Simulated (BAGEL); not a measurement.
# GeH3F (fluorogermane): levels of theory compared

We compute a comparison of 4 runs (B3LYP/6-31G*, B3LYP/aug-cc-pVDZ, PBE0/aug-cc-pVDZ, RI-MP2/aug-cc-pVDZ) of GeH3F (fluorogermane). 

The calculation is run with BAGEL 1.2.2.

18 further runs of the same task are left out: 2 that didn't finish, 16 set aside as unsound or not needed.

**Experimental background.**

Vibrational spectroscopy of the gas gives all six fundamentals of this C₃ᵥ molecule, here as compiled values. The Ge–H stretches lie at 2120.6 cm⁻¹ (ν₁, a₁) and 2131.8 cm⁻¹ (ν₄, e) [1]. The GeH₃ deformations follow at 859.0 cm⁻¹ (ν₂, a₁) and 874.2 cm⁻¹ (ν₅, e), the Ge–F stretch at 689.1 cm⁻¹ (ν₃, a₁) and the GeH₃ rock at 642.5 cm⁻¹ (ν₆, e) [1]. These are observed fundamentals, so they include anharmonicity. It matters most for the Ge–H stretches, where harmonic wavenumbers lie higher by very roughly 70 cm⁻¹.

Microwave and infrared spectroscopy together give a Ge–F bond length of 1.732 Å in the gas, also a compiled value [2]. Zero-point motion generally makes a bond length derived from rotational constants slightly longer than the equilibrium one, here by perhaps a few thousandths of an ångström.

Photoelectron spectroscopy of the gas gives a compiled vertical ionisation energy of 12.3 eV for the 2e orbital [3]. The label counts valence orbitals only, since an all-electron numbering would also include e orbitals of the germanium core. The matching calculated quantity is the energy difference between cation and neutral molecule, both at the neutral geometry; an adiabatic value would also include the relaxation of the cation.

Sources

[1] a printed reference work, on vibrational frequencies of small polyatomic molecules
[2] a printed reference work, on gas-phase molecular structures, bond lengths and angles
[3] a printed reference work, on photoelectron ionization energies of small inorganic molecules

The runs below aren't set against these values.

## (1) Starting point

GeH3F: 5 atoms, total charge 0, spin state singlet. As SMILES, `[F][GeH3]`. Geometry: relaxed at PBE0-D4/def2-TZVP.

Bond lengths: F1–Ge2 1.742 Å, Ge2–H3 1.533 Å, Ge2–H4 1.533 Å, Ge2–H5 1.533 Å. Angles: F1–Ge2–H3 106.2°, F1–Ge2–H4 106.2°, F1–Ge2–H5 106.3°, H3–Ge2–H4 112.5°, H3–Ge2–H5 112.5°, H4–Ge2–H5 112.5°.

## (2) The energy at B3LYP/6-31G(d) (density fitting with qzvpp-jkfit, spherical functions) (run 1)

The input, dft.json:

```json
{ "bagel": [

{
  "title": "molecule",
  "basis": "6-31gs.json",
  "df_basis": "qzvpp-jkfit",
  "angstrom": "true",
  "geometry": [
    { "atom": "F", "xyz": [   -1.046500,    0.474300,    1.162200 ] },
    { "atom": "Ge", "xyz": [    0.068200,   -0.041600,   -0.072800 ] },
    { "atom": "H", "xyz": [    1.331000,   -0.512000,    0.658600 ] },
    { "atom": "H", "xyz": [   -0.627800,   -1.178000,   -0.831200 ] },
    { "atom": "H", "xyz": [    0.325100,    1.183600,   -0.958100 ] }
  ]
},
{
  "title": "ks",
  "xc_func": "b3lyp"
},
{
  "title": "print",
  "file": "orbitals.molden",
  "orbitals": "true"
}

]}
```

The basis set 6-31G* is read from a file made from the Basis Set Exchange's data (not shown).

Launch:

```
BAGEL_NUM_THREADS=1 BAGEL dft.json > dft.out
```

What it wrote:

```text
* using 1 threads per process

  ===============================================================
  ===============================================================

  *** Geometry ***

  { "atom" : "F", "xyz" : [     -1.977598,      0.896297,      2.196240 ] },
  { "atom" : "Ge", "xyz" : [      0.128879,     -0.078613,     -0.137572 ] },
  { "atom" : "H", "xyz" : [      2.515225,     -0.967540,      1.244574 ] },
  { "atom" : "H", "xyz" : [     -1.186370,     -2.226097,     -1.570740 ] },
  { "atom" : "H", "xyz" : [      0.614350,      2.236680,     -1.810547 ] },

  Number of auxiliary basis functions:      397

  Since a DF basis is specified, we compute 2- and 3-index integrals:
    o Being stored without compression. Storage requirement is 0.009 GB

  Number of basis functions:       52
  Number of electrons      :       44

    * METHOD: MOLECULE                             0.14

  *** Kohn-Sham DFT ***

    * Removing 6566 points whose weight is below 1.00e-10
    * Grid points: 67964

  === Nuclear Repulsion ===
   126.6990299361

       - DIIS with orbital gradients will be used.

  === KS iteration (b3lyp / 6-31gs.json) ===
      0      -2109.66861152          0.14399097           0.16
      1      -1900.30745659          0.30827618           0.15
      2      -2100.29215439          0.15400187           0.13
      3      -2103.68716598          0.29691192           0.14
      4      -2172.67372799          0.17299962           0.14
      5      -2151.68352072          0.44144480           0.14
      6      -2171.02196304          0.27234165           0.14
      7      -2108.04817670          0.23231942           0.14
      8      -2150.66710997          0.21169205           0.14
      9      -2177.39769628          0.07309619           0.14
     10      -2178.27226538          0.03217818           0.14
     11      -2178.39211436          0.01169713           0.14
     12      -2178.39633486          0.01185403           0.13
     13      -2178.41742254          0.00239165           0.13
     14      -2178.41860575          0.00012003           0.13
     15      -2178.41861000          0.00003848           0.13
     16      -2178.41861055          0.00000326           0.14
     17      -2178.41861055          0.00000074           0.14
     18      -2178.41861055          0.00000016           0.13
     19      -2178.41861055          0.00000006           0.13
     20      -2178.41861055          0.00000002           0.14
     21      -2178.41861055          0.00000000           0.14
    * SCF iteration converged.

    * Permanent dipole moment:
           (   -0.524316,     0.242485,     0.581014) a.u.

    * METHOD: KS                                   3.25

    * METHOD: PRINT                                0.01

  ===============================================================
```

It took 3.6 s on 1 thread of Arm Neoverse V1, shared host; peak memory 0.22 GiB.

## (3) A single-point energy at B3LYP/aug-cc-pVDZ (density fitting with qzvpp-jkfit) (run 2)

The input, calc.json:

```json
{ "bagel": [

{
  "title": "molecule",
  "basis": "aug-cc-pvdz.json",
  "df_basis": "qzvpp-jkfit",
  "angstrom": true,
  "geometry": [
    { "atom": "F", "xyz": [      -1.046500,       0.474300,       1.162200 ] },
    { "atom": "Ge", "xyz": [       0.068200,      -0.041600,      -0.072800 ] },
    { "atom": "H", "xyz": [       1.331000,      -0.512000,       0.658600 ] },
    { "atom": "H", "xyz": [      -0.627800,      -1.178000,      -0.831200 ] },
    { "atom": "H", "xyz": [       0.325100,       1.183600,      -0.958100 ] }
  ]
},

{ "title": "ks", "xc_func": "b3lyp" },

{ "title": "print", "file": "orbitals.molden", "orbitals": true }

]}
```

The basis set aug-cc-pVDZ is read from a file made from the Basis Set Exchange's data (not shown).

Launch:

```
BAGEL_NUM_THREADS=1 BAGEL calc.json > calc.out
```

What it wrote:

```text
* using 1 threads per process

  ===============================================================
  ===============================================================

  *** Geometry ***

  { "atom" : "F", "xyz" : [     -1.977598,      0.896297,      2.196240 ] },
  { "atom" : "Ge", "xyz" : [      0.128879,     -0.078613,     -0.137572 ] },
  { "atom" : "H", "xyz" : [      2.515225,     -0.967540,      1.244574 ] },
  { "atom" : "H", "xyz" : [     -1.186370,     -2.226097,     -1.570740 ] },
  { "atom" : "H", "xyz" : [      0.614350,      2.236680,     -1.810547 ] },

  Number of auxiliary basis functions:      397

  Since a DF basis is specified, we compute 2- and 3-index integrals:
    o Being stored without compression. Storage requirement is 0.023 GB

  Number of basis functions:       86
  Number of electrons      :       44

    * METHOD: MOLECULE                             0.18

  *** Kohn-Sham DFT ***

    * Removing 6566 points whose weight is below 1.00e-10
    * Grid points: 67964

  === Nuclear Repulsion ===
   126.6990299361

       - DIIS with orbital gradients will be used.

  === KS iteration (b3lyp / aug-cc-pvdz.json) ===
      0      -2164.59251732          0.09013272           0.25
      1      -2091.32495872          0.26148156           0.23
      2      -2168.33866653          0.09441179           0.24
      3      -2178.03054135          0.04109440           0.25
      4      -2178.27328556          0.03227429           0.25
      5      -2178.58665845          0.01593312           0.25
      6      -2178.66384458          0.00930620           0.26
      7      -2178.69436100          0.00315344           0.24
      8      -2178.69964370          0.00015967           0.24
      9      -2178.69965386          0.00003729           0.24
     10      -2178.69965456          0.00000205           0.24
     11      -2178.69965456          0.00000046           0.24
     12      -2178.69965456          0.00000007           0.24
     13      -2178.69965456          0.00000001           0.24
     14      -2178.69965456          0.00000000           0.24
    * SCF iteration converged.

    * Permanent dipole moment:
           (   -0.555736,     0.257034,     0.615831) a.u.

    * METHOD: KS                                   3.93

    * METHOD: PRINT                                0.02

  ===============================================================
```

Run time: 4.5 s. Hardware: 1 thread of Arm Neoverse V1, shared host; peak memory 0.3 GiB.

Run 3 isn't shown in full; the table further down has it.

## (4) The energy at RI-MP2/aug-cc-pVDZ (density fitting with qzvpp-jkfit) (run 4)

The input, mp2.json:

```json
{ "bagel" : [

{
  "title" : "molecule",
  "basis" : "aug-cc-pvdz.json",
  "df_basis" : "qzvpp-jkfit",
  "angstrom" : true,
  "geometry" : [
    { "atom" : "F", "xyz" : [      -1.046500,       0.474300,       1.162200 ] },
    { "atom" : "Ge", "xyz" : [       0.068200,      -0.041600,      -0.072800 ] },
    { "atom" : "H", "xyz" : [       1.331000,      -0.512000,       0.658600 ] },
    { "atom" : "H", "xyz" : [      -0.627800,      -1.178000,      -0.831200 ] },
    { "atom" : "H", "xyz" : [       0.325100,       1.183600,      -0.958100 ] }
  ]
},

{ "title" : "hf" },

{ "title" : "mp2", "ncore" : 10 }

]}
```

The basis set aug-cc-pVDZ is read from a file made from the Basis Set Exchange's data (not shown).

Launch:

```
BAGEL_NUM_THREADS=1 BAGEL mp2.json > mp2.out
```

What it wrote:

```text
* using 1 threads per process

  ===============================================================
  ===============================================================

  *** Geometry ***

  { "atom" : "F", "xyz" : [     -1.977598,      0.896297,      2.196240 ] },
  { "atom" : "Ge", "xyz" : [      0.128879,     -0.078613,     -0.137572 ] },
  { "atom" : "H", "xyz" : [      2.515225,     -0.967540,      1.244574 ] },
  { "atom" : "H", "xyz" : [     -1.186370,     -2.226097,     -1.570740 ] },
  { "atom" : "H", "xyz" : [      0.614350,      2.236680,     -1.810547 ] },

  Number of auxiliary basis functions:      397

  Since a DF basis is specified, we compute 2- and 3-index integrals:
    o Being stored without compression. Storage requirement is 0.023 GB

  Number of basis functions:       86
  Number of electrons      :       44

    * METHOD: MOLECULE                             0.17

  *** RHF ***

  === Nuclear Repulsion ===
   126.6990299361

      * DIIS with orbital gradients will be used.

  === RHF iteration (aug-cc-pvdz.json) ===
      0      -2176.37686505          0.01709650           0.05
      1      -2176.46850173          0.01357867           0.05
      2      -2176.55719467          0.00135978           0.05
      3      -2176.55816010          0.00017182           0.05
      4      -2176.55817562          0.00004180           0.05
      5      -2176.55817674          0.00001055           0.05
      6      -2176.55817685          0.00000241           0.05
      7      -2176.55817685          0.00000082           0.05
      8      -2176.55817685          0.00000023           0.05
      9      -2176.55817685          0.00000005           0.05
     10      -2176.55817685          0.00000001           0.05
    * SCF iteration converged.

    * Permanent dipole moment:
           (   -0.611523,     0.282815,     0.677664) a.u.

    * METHOD: HF                                   0.71

  *** RHF ***

  === Nuclear Repulsion ===
   126.6990299361

      * DIIS with orbital gradients will be used.

  === RHF iteration (aug-cc-pvdz.json) ===
      0      -2176.55817685          0.00000000           0.05
    * SCF iteration converged.

    * Permanent dipole moment:
           (   -0.611522,     0.282814,     0.677664) a.u.

  === DF-MP2 calculation ===

    * freezing 10 orbitals
    * 3-index integral transformation done
    * assembly done

      MP2 correlation energy:   -0.3403176487      0.03

      MP2 total energy:       -2176.8984945017

    * METHOD: MP2                                  0.13

  ===============================================================
```

Wall time 1.1 s (1 thread of Arm Neoverse V1, shared host); peak memory 0.1 GiB.

## (5) All runs side by side

```
run                                                                 level  frozen core orbitals   energy (Eh)  dipole moment (D)  HOMO energy (eV)  LUMO energy (eV)  wall time
  1  B3LYP/6-31G* (density fitting with qzvpp-jkfit, spherical functions)                     –  -2178.418611               2.08             -9.16             -0.22      3.6 s
  2                  B3LYP/aug-cc-pVDZ (density fitting with qzvpp-jkfit)                     –  -2178.699655               2.21             -9.49             -0.84      4.5 s
  3                   PBE0/aug-cc-pVDZ (density fitting with qzvpp-jkfit)                     –  -2178.288776               2.21             -9.70             -0.57      4.2 s
  4                 RI-MP2/aug-cc-pVDZ (density fitting with qzvpp-jkfit)                    10  -2176.898494                  –                 –                 –      1.1 s
```

## (6) Summary of results

| quantity | value |
| --- | --- |
| run 4: total energy | -2176.89849 Eh |
| run 4: correlation energy (10 core orbitals frozen) | -340.3 mEh |

What this shows: Over runs 1, 2, 3 the dipole moment (its size) runs from 2.08 D (B3LYP/6-31G*) to 2.21 D (PBE0/aug-cc-pVDZ). The two ends differ in method and basis. Over runs 1, 2, 3 the HOMO–LUMO gap runs from 8.65 eV (B3LYP/aug-cc-pVDZ) to 9.13 eV (PBE0/aug-cc-pVDZ). Totals of different functionals can't be ranked against each other. All runs together took 14 s, the longest 4.5 s.
